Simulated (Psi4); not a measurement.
**CAM-B3LYP/def2-SVPD run of BCl3 (boron trichloride)**

What is the vertical ionisation energy of BCl3 (boron trichloride) at CAM-B3LYP/def2-SVPD? 

Program for the calculation: Psi4 1.11.

**Experimental background.**

Boron trichloride is a planar, trigonal molecule (D₃h) in which three equal B–Cl σ bonds are supplemented by π donation from chlorine into the otherwise empty boron p orbital.

The bond length from gas electron diffraction is 1.742 Å [6]. An older compiled value, 1.72 ± 0.01 Å [5], is short against the modern distance of about 1.74 Å, and the diffraction value is to be preferred. Being averaged over vibration, the latter exceeds the equilibrium distance by some thousandths of an ångström, which matters at the precision quoted.

The π system and the chlorine lone pairs appear in compiled ultraviolet photoelectron data for the gas. The first ionisation, from the in-plane lone-pair orbital 1a₂′, has an adiabatic energy of 11.64 ± 0.02 eV and a vertical energy of 11.73 ± 0.01 eV [4]. For the band assigned to 1e″, the out-of-plane lone pairs, the corresponding energies are 12.19 ± 0.04 and 12.39 ± 0.02 eV [4]; this assignment is disputed, and another study gives the band to the in-plane orbital 3e′. The π-bonding orbital 1a₂″ follows at 14.22 ± 0.02 eV adiabatic and 14.42 ± 0.01 eV vertical [4]. The vertical energies are the ones to set beside a calculation that keeps the cation at the neutral geometry; the adiabatic ones call for a relaxed cation.

The strength of the bonds is reflected in the enthalpy of formation of the gas from the elements, compiled as −96.5 kcal/mol at 298 K [1, 2]. The value of −403.76 kJ/mol in another reference work [3] is the same figure in other units, so the three entries are best counted as one.

Sources

[1] a printed reference work, on thermochemical data for barium, beryllium, bismuth, boron compounds
[2] a printed reference work, on standard thermodynamic properties of inorganic and organic compounds
[3] a printed reference work, on standard thermodynamic data of inorganic and organic substances
[4] a printed reference work, on ultraviolet photoelectron ionization energies of small molecules
[5] a printed reference work, on bond lengths and angles of inorganic molecules
[6] a printed reference work, on gas-phase structures of small inorganic molecules

The runs below aren't set against these values.

### Step 1. The molecule

The species is BCl3 (4 atoms), meant as a singlet with charge 0. As SMILES, `ClB(Cl)Cl`. The shape is that of a GFN2-xTB optimisation.

Bond lengths: B1–Cl2 1.722 Å, B1–Cl3 1.723 Å, B1–Cl4 1.724 Å. Angles: Cl2–B1–Cl3 120.0°, Cl2–B1–Cl4 120.0°, Cl3–B1–Cl4 120.0°.

### Step 2. Energy and forces at CAM-B3LYP/def2-SVPD

Input file input.dat:

```
memory 1600 mb

molecule {
  0 1
  B      0.000530     0.000400     0.004030
  Cl     1.722160    -0.027500     0.011870
  Cl    -0.837250     1.505610    -0.018540
  Cl    -0.885440    -1.478510     0.002640
  symmetry c1
}

set {
  basis                def2-SVPD
  reference            rks
  puream               true
  e_convergence        1e-09
  d_convergence        1e-08
  scf_type             pk
  dft_radial_points    99
  dft_spherical_points 590
}

energy_value, wavefunction = gradient("cam-b3lyp", return_wfn=True)
print_variables()
```

Command:

```sh
$ psi4 -n 1 input.dat output.dat
```

output.dat, shortened:

```text
[...]
  Running in c1 symmetry.
[...]
  Nuclear repulsion =  232.068676989029029
[...]
  Multiplicity = 1
[...]
  Nalpha       = 28
  Nbeta        = 28
[...]
    Number of basis functions: 101
[...]
   @RKS iter   1: -1405.13125001962521    6.91529e-02   2.48486e-03 DIIS/ADIIS
[...]
   @RKS iter  10: -1405.16126773004999   -2.27374e-12   4.63537e-09 DIIS
[...]
    Orbital Energies [Eh]
    ---------------------
    Doubly Occupied:
       1A   -101.616049     2A   -101.615918     3A   -101.615749
       4A     -9.568985     5A     -9.568838     6A     -9.568650
       7A     -7.336630     8A     -7.336490     9A     -7.336310
      10A     -7.331362    11A     -7.331218    12A     -7.331033
      13A     -7.329303    14A     -7.329162    15A     -7.328980
      16A     -6.985625    17A     -0.991952    18A     -0.937910
      19A     -0.937590    20A     -0.606218    21A     -0.536138
      22A     -0.536018    23A     -0.490038    24A     -0.423839
      25A     -0.423805    26A     -0.416256    27A     -0.416063
      28A     -0.386297
[...]
  @RKS Final Energy: -1405.16126773004999
   => Energetics <=
    Nuclear Repulsion Energy =            232.0686769890290293
    One-Electron Energy =               -2400.2236200286783969
    Two-Electron Energy =                 830.8899013972978764
    DFT Exchange-Correlation Energy =     -67.8962260876984516
    Empirical Dispersion Energy =           0.0000000000000000
    VV10 Nonlocal Energy =                  0.0000000000000000
    Total Energy =                      -1405.1612677300502128
[...]
 Multipole Moments:
 ------------------------------------------------------------------------------------
     Multipole            Electronic (a.u.)      Nuclear  (a.u.)        Total (a.u.)
 ------------------------------------------------------------------------------------
 L = 1.  Multiply by 2.5417464519 to convert [e a0] to [Debye]
 Dipole X            :          0.0037394           -0.0004256            0.0033138
 Dipole Y            :          0.0025189           -0.0003212            0.0021977
 Dipole Z            :          0.0057252           -0.0032361            0.0024891
 Magnitude           :                                                    0.0046912
[...]
  -Total Gradient:
     Atom            X                  Y                   Z
    ------   -----------------  -----------------  -----------------
       1        0.000669244992     0.000444730949     0.000718993844
       2       -0.013913170521     0.000222616225    -0.000344953683
       3        0.006566023631    -0.011796012750    -0.000105075113
       4        0.006673270017     0.011129350268    -0.000270510668
[...]
```

Wall time 15 s (1 thread of Intel Xeon 6975P-C (Granite Rapids), shared host); peak memory 0.78 GiB.

### Step 3. The doublet cation, same level

Input file calc.dat:

```
memory 1600 mb

molecule {
  1 2
  B      0.000530     0.000400     0.004030
  Cl     1.722160    -0.027500     0.011870
  Cl    -0.837250     1.505610    -0.018540
  Cl    -0.885440    -1.478510     0.002640
  symmetry c1
  no_reorient
  no_com
}

set globals {
  basis def2-SVPD
  reference uks
  puream true
  e_convergence 1e-09
  d_convergence 1e-08
  scf_type pk
  dft_radial_points 99
  dft_spherical_points 590
  maxiter 200
}

e_tot, wfn = gradient("cam-b3lyp", return_wfn=True)
oeprop(wfn, "MAYER_INDICES", "WIBERG_LOWDIN_INDICES", "QUADRUPOLE", title="CAM-B3LYP")
print_variables()
```

Command:

```sh
$ psi4 calc.dat calc.out -n 1
```

calc.out, shortened:

```text
[...]
  Running in c1 symmetry.
[...]
  Nuclear repulsion =  232.068676989029029
[...]
  Multiplicity = 2
[...]
  Nalpha       = 28
  Nbeta        = 27
[...]
    Number of basis functions: 101
[...]
   @UKS iter   1: -1404.72406444424632    4.76339e-01   1.29183e-03 ADIIS/DIIS
[...]
   @UKS iter  13: -1404.73383837612300   -9.09495e-11   9.67020e-09 DIIS
[...]
   @S^2 Observed:                7.557229828E-01
[...]
  @UKS Final Energy: -1404.73383837612300
   => Energetics <=
    Nuclear Repulsion Energy =            232.0686769890290293
    One-Electron Energy =               -2386.0964231390071291
    Two-Electron Energy =                 816.9561916535775481
    DFT Exchange-Correlation Energy =     -67.6622838797224375
    Empirical Dispersion Energy =           0.0000000000000000
    VV10 Nonlocal Energy =                  0.0000000000000000
    Total Energy =                      -1404.7338383761230034
[...]
  -Total Gradient:
     Atom            X                  Y                   Z
    ------   -----------------  -----------------  -----------------
       1        0.000394649667     0.000261043295     0.000614171267
       2       -0.000614693162     0.000064284751    -0.000209136894
       3        0.000229437871    -0.000210126561    -0.000201965860
       4       -0.000013758497    -0.000114402078    -0.000204587585
[...]
 Multipole Moments:
 ------------------------------------------------------------------------------------
     Multipole            Electronic (a.u.)      Nuclear  (a.u.)        Total (a.u.)
 ------------------------------------------------------------------------------------
 L = 1.  Multiply by 2.5417464519 to convert [e a0] to [Debye]
 Dipole X            :          0.0099500           -0.0120187           -0.0020686
 Dipole Y            :          0.0076945           -0.0090707           -0.0013762
 Dipole Z            :          0.0925280           -0.0913872            0.0011408
 Magnitude           :                                                    0.0027340
 L = 2.  Multiply by 1.3450342976 to convert [e a0^2] to [Debye ang]
 Quadrupole XX       :       -293.2102758          270.2012420          -23.0090339
 Quadrupole XY       :         -0.0687593            0.0728852            0.0041259
[...]
```

Wall time 22 s (1 thread of Intel Xeon 6975P-C (Granite Rapids), shared host); peak memory 0.78 GiB.

### Step 4. What came out

Level: CAM-B3LYP/def2-SVPD.

| quantity | value |
| --- | --- |
| singlet BCl3: total energy | -1405.16127 Eh |
| singlet BCl3: dipole moment | 0.01 D |
| singlet BCl3: HOMO energy | -10.51 eV |
| singlet BCl3: LUMO energy | -0.60 eV |
| singlet BCl3: HOMO–LUMO gap | 9.91 eV |
| singlet BCl3: largest force on an atom | 0.716 eV/Å |
| doublet cation: total energy | -1404.73384 Eh |
| doublet cation: HOMO energy (highest over α and β) | -17.04 eV |
| doublet cation: LUMO energy (lowest over α and β) | -12.77 eV |
| doublet cation: ⟨S²⟩ | 0.756 |
| doublet cation: largest force on an atom | 0.040 eV/Å |
| vertical ionisation energy (to the doublet cation) | 11.631 eV |

What this shows: Removing an electron at fixed nuclei costs 11.63 eV (1122 kJ/mol). The largest force (singlet BCl3) is 0.72 eV/Å: the shape isn't a stationary point for this species at this level. The negative HOMO energy of the first species, 10.51 eV, lies 1.12 eV below that difference.
